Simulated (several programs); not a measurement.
# ZnSiP2 (ordering on zincblende) from semi-empirical methods to plane-wave DFT

Measured values to be reproduced:
- volume: 19.03 Å³ an atom (from the lattice constants; a axis; 300 K; a printed reference work on semiconductor property table and Fermi-Dirac integrals)

ZnSiP2, ordered on the zincblende lattice (I-42d) with 8 atoms a cell, relaxed with r2SCAN in the unnamed code, was computed with several methods. Space group I-42d (No. 122), tetragonal; conventional cell a = 5.377 Å, c = 10.468 Å, 18.92 Å³ an atom. Around Zn lie 4 P at 2.36 Å; around P lie 2 Si at 2.26 Å and 2 Zn at 2.36 Å; around Si lie 4 P at 2.26 Å. The calculation is spin-unpolarised, and the structure need not be a phase that has been made.

```cif
data_structure
_symmetry_space_group_name_H-M 'I-42d'
_symmetry_Int_Tables_number 122
_cell_length_a 5.3770
_cell_length_b 5.3770
_cell_length_c 10.4677
_cell_angle_alpha 90.000
_cell_angle_beta 90.000
_cell_angle_gamma 90.000
_cell_volume 302.64
loop_
_atom_site_label
_atom_site_type_symbol
_atom_site_symmetry_multiplicity
_atom_site_Wyckoff_symbol
_atom_site_fract_x
_atom_site_fract_y
_atom_site_fract_z
_atom_site_occupancy
Zn1 Zn 4 a 0.00000 0.00000 0.00000 1
P1 P 8 d 0.26683 0.25000 0.12500 1
Si1 Si 4 b 0.50000 0.50000 0.00000 1
```

Gaps and times are for a single point on this cell; volume and bulk modulus come from each method's own relaxation or energy curve at fixed shape, which is too stiff where a cell has free coordinates or axes. Times are rough, from shared hosts (Arm Neoverse V1; Arm Neoverse V2), and each method has its own mesh and cell size. A double dagger marks a value from a curve with shape and coordinates held. PM6 (MOPAC), PM7 (MOPAC), GFN1-xTB (tblite), GFN2-xTB (tblite) treat a cluster of cells at its zone centre, which samples few k points: where these miss a band edge, the gap comes out too large for that reason alone. Gaps from k meshes are read at a limited set of points (mesh, symmetry points, PBE's band edges), so each method's own least gap may be somewhat smaller. xTB and the PM methods were fitted mostly to molecules, and can miss a solid's gap by electronvolts. Minimal bases can be far off for gaps. Times of the plane-wave ladder aren't listed, since it ran on unlike processors and cards. GLLB-SC's gap includes the derivative discontinuity. G0W0 is at finite bands, cutoff and mesh. d marks a direct gap, i an indirect one (no mark: not told apart), a dash a value that wasn't computed or didn't pass its checks.

| method | kind | gap (eV) | own volume (Å³/atom) | bulk modulus (GPa) | atoms computed | processor time |
| --- | --- | --- | --- | --- | --- | --- |
| PBEsol | semilocal | – | 18.71 | – | 8 | – |
| GFN1-xTB (tblite) | tight binding | 2.45 | 20.34‡ | 82‡ | cluster | – |
| GFN2-xTB (tblite) | tight binding | 2.41 | 20.07‡ | 64‡ | cluster | – |
| light PBE (260 eV and a coarse mesh) | light plane-wave | 1.34 d | – | – | 8 | 5.2 s |
| PM7 (MOPAC) | semi-empirical | 3.96 | – | – | cluster | – |
| PM6 (MOPAC) | semi-empirical | 6.71 | – | – | cluster | – |
| PBE | semilocal | 1.31 d | 19.34 | 86‡ | 8 | – |
| G0W0@PBE (120 eV screening cutoff) | many-body | 1.86 | – | – | 8 | – |
| LDA | semilocal | 1.19 d | 18.27 | – | 8 | – |
| PBE/SZV (CP2K) | small basis | 2.67 d | – | – | 8 | – |
| r2SCAN | semilocal | 1.56 d | 18.92 | 95‡ | 8 | – |
| PBE0 | hybrid | 2.65 d | – | – | 8 | – |
| PBE/DZVP (CP2K) | small basis | 1.34 d | 19.40‡ | 86‡ | 8 | – |
| GLLB-SC (GPAW) | model potential | 2.25 | – | – | 8 | – |
| LC-ωPBE | hybrid | 6.34 d | – | – | 8 | – |
| HSE06 | hybrid | 1.99 d | – | – | 8 | – |
| DDH-PBE0 | hybrid | 1.81 d | – | – | 8 | – |

Against HSE06 (1.99 eV) and with closed or daggered gaps left aside, the nearest gap at the points sampled is that of G0W0@PBE (120 eV screening cutoff) (-0.13 eV) and the farthest that of PM6 (MOPAC) (+4.72 eV). HSE06 is only a yardstick of convenience, and nearness to it can be luck.

Volumes against r2SCAN's: PBEsol -1.1 %, PBE +2.2 %, LDA -3.4 %.

Comparison with experiment:
- Volume, measured 19.03 Å³ an atom: PBEsol -1.7 %, PBE +1.6 %, LDA -4.0 %, r2SCAN -0.6 %.
The calculations are for a static lattice; samples hold vibrations, temperature and, in optical gaps, excitons. A measured value is shown where most reports agree with it, and only for the quantities listed.
